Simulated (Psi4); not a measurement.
**BCl3 (boron trichloride) at MN15/cc-pV(T+d)Z**

Aim: the energy change on altering one bond length of BCl3 (boron trichloride) at MN15/cc-pV(T+d)Z, from 2 runs. 

The calculation is run with Psi4 1.11.

**Experimental background.**

Boron trichloride is a planar, trigonal molecule (D₃h) in which three equal B–Cl σ bonds are supplemented by π donation from chlorine into the otherwise empty boron p orbital.

The bond length from gas electron diffraction is 1.742 Å [6]. An older compiled value, 1.72 ± 0.01 Å [5], is short against the modern distance of about 1.74 Å, and the diffraction value is to be preferred. Being averaged over vibration, the latter exceeds the equilibrium distance by some thousandths of an ångström, which matters at the precision quoted.

The π system and the chlorine lone pairs appear in compiled ultraviolet photoelectron data for the gas. The first ionisation, from the in-plane lone-pair orbital 1a₂′, has an adiabatic energy of 11.64 ± 0.02 eV and a vertical energy of 11.73 ± 0.01 eV [4]. For the band assigned to 1e″, the out-of-plane lone pairs, the corresponding energies are 12.19 ± 0.04 and 12.39 ± 0.02 eV [4]; this assignment is disputed, and another study gives the band to the in-plane orbital 3e′. The π-bonding orbital 1a₂″ follows at 14.22 ± 0.02 eV adiabatic and 14.42 ± 0.01 eV vertical [4]. The vertical energies are the ones to set beside a calculation that keeps the cation at the neutral geometry; the adiabatic ones call for a relaxed cation.

The strength of the bonds is reflected in the enthalpy of formation of the gas from the elements, compiled as −96.5 kcal/mol at 298 K [1, 2]. The value of −403.76 kJ/mol in another reference work [3] is the same figure in other units, so the three entries are best counted as one.

Sources

[1] a printed reference work, on thermochemical data for barium, beryllium, bismuth, boron compounds
[2] a printed reference work, on standard thermodynamic properties of inorganic and organic compounds
[3] a printed reference work, on standard thermodynamic data of inorganic and organic substances
[4] a printed reference work, on ultraviolet photoelectron ionization energies of small molecules
[5] a printed reference work, on bond lengths and angles of inorganic molecules
[6] a printed reference work, on gas-phase structures of small inorganic molecules

The runs below aren't set against these values.

## (1) The structure to begin with

BCl3: 4 atoms, total charge 0, spin state singlet. SMILES: `ClB(Cl)Cl`. The shape is that of a PBE0-D4/def2-TZVP optimisation.

Bond lengths: Cl1–B2 1.737 Å, B2–Cl3 1.737 Å, B2–Cl4 1.737 Å. Angles: Cl1–B2–Cl3 120.0°, Cl1–B2–Cl4 120.0°, Cl3–B2–Cl4 120.0°.

## (2) A single-point energy at MN15/cc-pV(T+d)Z

The input, input.in:

```
memory 1600 mb

molecule {
  0 1
  Cl    -0.257920     0.516440     1.638340
  B      0.000000     0.000000    -0.000010
  Cl     0.942010    -1.423060    -0.324000
  Cl    -0.684100     0.906610    -1.314320
  symmetry c1
}

set globals {
  basis cc-pV(T+d)Z
  puream true
  scf_type pk
  dft_radial_points 99
  dft_spherical_points 590
}

E = energy('mn15')
```

Command:

```
$ psi4 input.in input.out -n 1
```

input.out:

```text
[...]
  Running in c1 symmetry.
[...]
  Nuclear repulsion =  230.173161754506793
[...]
  Multiplicity = 1
[...]
  Nalpha       = 28
  Nbeta        = 28
[...]
    Number of basis functions: 147
[...]
   @RKS iter   1: -1405.26107140048794   -2.86713e-02   2.49057e-03 ADIIS/DIIS
[...]
   @RKS iter   7: -1405.31098644662848   -2.98248e-08   1.16758e-07 DIIS
[...]
    Orbital Energies [Eh]
    ---------------------
    Doubly Occupied:
       1A   -100.453363     2A   -100.453361     3A   -100.453334
       4A     -9.209898     5A     -9.209895     6A     -9.209791
       7A     -7.235721     8A     -7.235719     9A     -7.235717
      10A     -7.229342    11A     -7.229340    12A     -7.229336
      13A     -7.226286    14A     -7.226284    15A     -7.226281
      16A     -6.857028    17A     -0.935558    18A     -0.881794
      19A     -0.881791    20A     -0.570422    21A     -0.500653
      22A     -0.500652    23A     -0.460802    24A     -0.398914
      25A     -0.398910    26A     -0.391425    27A     -0.391424
      28A     -0.364846
[...]
  @RKS Final Energy: -1405.31098644662848
   => Energetics <=
    Nuclear Repulsion Energy =            230.1731617545067934
    One-Electron Energy =               -2397.8269346479455635
    Two-Electron Energy =                 812.7672830700566919
    DFT Exchange-Correlation Energy =     -50.4244966232466254
    Empirical Dispersion Energy =           0.0000000000000000
    VV10 Nonlocal Energy =                  0.0000000000000000
    Total Energy =                      -1405.3109864466284762
[...]
 Multipole Moments:
 ------------------------------------------------------------------------------------
     Multipole            Electronic (a.u.)      Nuclear  (a.u.)        Total (a.u.)
 ------------------------------------------------------------------------------------
 L = 1.  Multiply by 2.5417464519 to convert [e a0] to [Debye]
 Dipole X            :         -0.0000231           -0.0000020           -0.0000251
 Dipole Y            :          0.0000427           -0.0000020            0.0000407
 Dipole Z            :         -0.0000306            0.0000100           -0.0000205
 Magnitude           :                                                    0.0000520
[...]
```

It took 58 s on 1 thread of Intel Xeon Platinum 8124M at 3.00GHz (Skylake/Cascade Lake), shared host; peak memory 1.4 GiB.

## (3) The distorted shape

The input, job.inp:

```
memory 1600 mb

molecule system {
  0 1
  Cl     0.289363    -0.208853     2.689795
  B      0.547283    -0.725293     1.051445
  Cl     1.489293    -2.148353     0.727455
  Cl    -0.684100     0.906610    -1.314320
  units angstrom
  symmetry c1
}

set globals {
  basis cc-pV(T+d)Z
  puream true
  scf_type pk
  dft_radial_points 99
  dft_spherical_points 590
}

E, wfn = energy('mn15', return_wfn=True)
```

Command:

```
$ psi4 job.inp job.out -n 1
```

job.out:

```text
[...]
  Running in c1 symmetry.
[...]
  Nuclear repulsion =  188.650444823379360
[...]
  Multiplicity = 1
[...]
  Nalpha       = 28
  Nbeta        = 28
[...]
    Number of basis functions: 147
[...]
   @RKS iter   1: -1404.99375336567573   -2.62510e-01   3.32181e-03 DIIS/ADIIS
[...]
   @RKS iter  10: -1405.14997026135825   -8.13206e-08   9.07603e-07 DIIS
[...]
    Orbital Energies [Eh]
    ---------------------
    Doubly Occupied:
       1A   -100.517256     2A   -100.517254     3A   -100.374219
       4A     -9.271739     5A     -9.271719     6A     -9.127223
       7A     -7.298429     8A     -7.298428     9A     -7.290915
      10A     -7.290914    11A     -7.288433    12A     -7.288432
      13A     -7.157254    14A     -7.144202    15A     -7.144039
      16A     -6.942667    17A     -0.972573    18A     -0.934672
      19A     -0.761503    20A     -0.610122    21A     -0.538266
      22A     -0.490606    23A     -0.487969    24A     -0.440742
      25A     -0.427667    26A     -0.315157    27A     -0.308089
      28A     -0.307888
[...]
  @RKS Final Energy: -1405.14997026135825
   => Energetics <=
    Nuclear Repulsion Energy =            188.6504448233793596
    One-Electron Energy =               -2314.1133591450670792
    Two-Electron Energy =                 770.6199664641790150
    DFT Exchange-Correlation Energy =     -50.3070224038497074
    Empirical Dispersion Energy =           0.0000000000000000
    VV10 Nonlocal Energy =                  0.0000000000000000
    Total Energy =                      -1405.1499702613582485
[...]
 Multipole Moments:
 ------------------------------------------------------------------------------------
     Multipole            Electronic (a.u.)      Nuclear  (a.u.)        Total (a.u.)
 ------------------------------------------------------------------------------------
 L = 1.  Multiply by 2.5417464519 to convert [e a0] to [Debye]
 Dipole X            :          1.0820241           -0.1098683            0.9721558
 Dipole Y            :         -1.4339590            0.1455996           -1.2883594
 Dipole Z            :          2.0788259           -0.2110681            1.8677578
 Magnitude           :                                                    2.4684967
[...]
```

Wall time 56 s (1 thread of Intel Xeon Platinum 8124M at 3.00GHz (Skylake/Cascade Lake), shared host); peak memory 1.4 GiB.

## (4) Outcome

At MN15/cc-pV(T+d)Z:

| quantity | value |
| --- | --- |
| first shape: total energy | -1405.31099 Eh |
| first shape: dipole moment | 0.00 D |
| first shape: HOMO energy | -9.93 eV |
| first shape: LUMO energy | -1.21 eV |
| first shape: HOMO–LUMO gap | 8.71 eV |
| distorted shape: total energy | -1405.14997 Eh |
| distorted shape: dipole moment | 6.27 D |
| distorted shape: HOMO energy | -8.38 eV |
| distorted shape: LUMO energy | -4.23 eV |
| distorted shape: HOMO–LUMO gap | 4.15 eV |
| energy change with the B2–Cl4 bond stretched from 1.737 to 3.127 Å | 4.381 eV |

**Reading.** With the B2–Cl4 bond stretched from 1.737 to 3.127 Å the energy rises by 4.38 eV (101 kcal/mol). The first shape isn't relaxed at this level, so the change isn't measured from a minimum. A restricted reference can't describe the breaking bond well at this length.
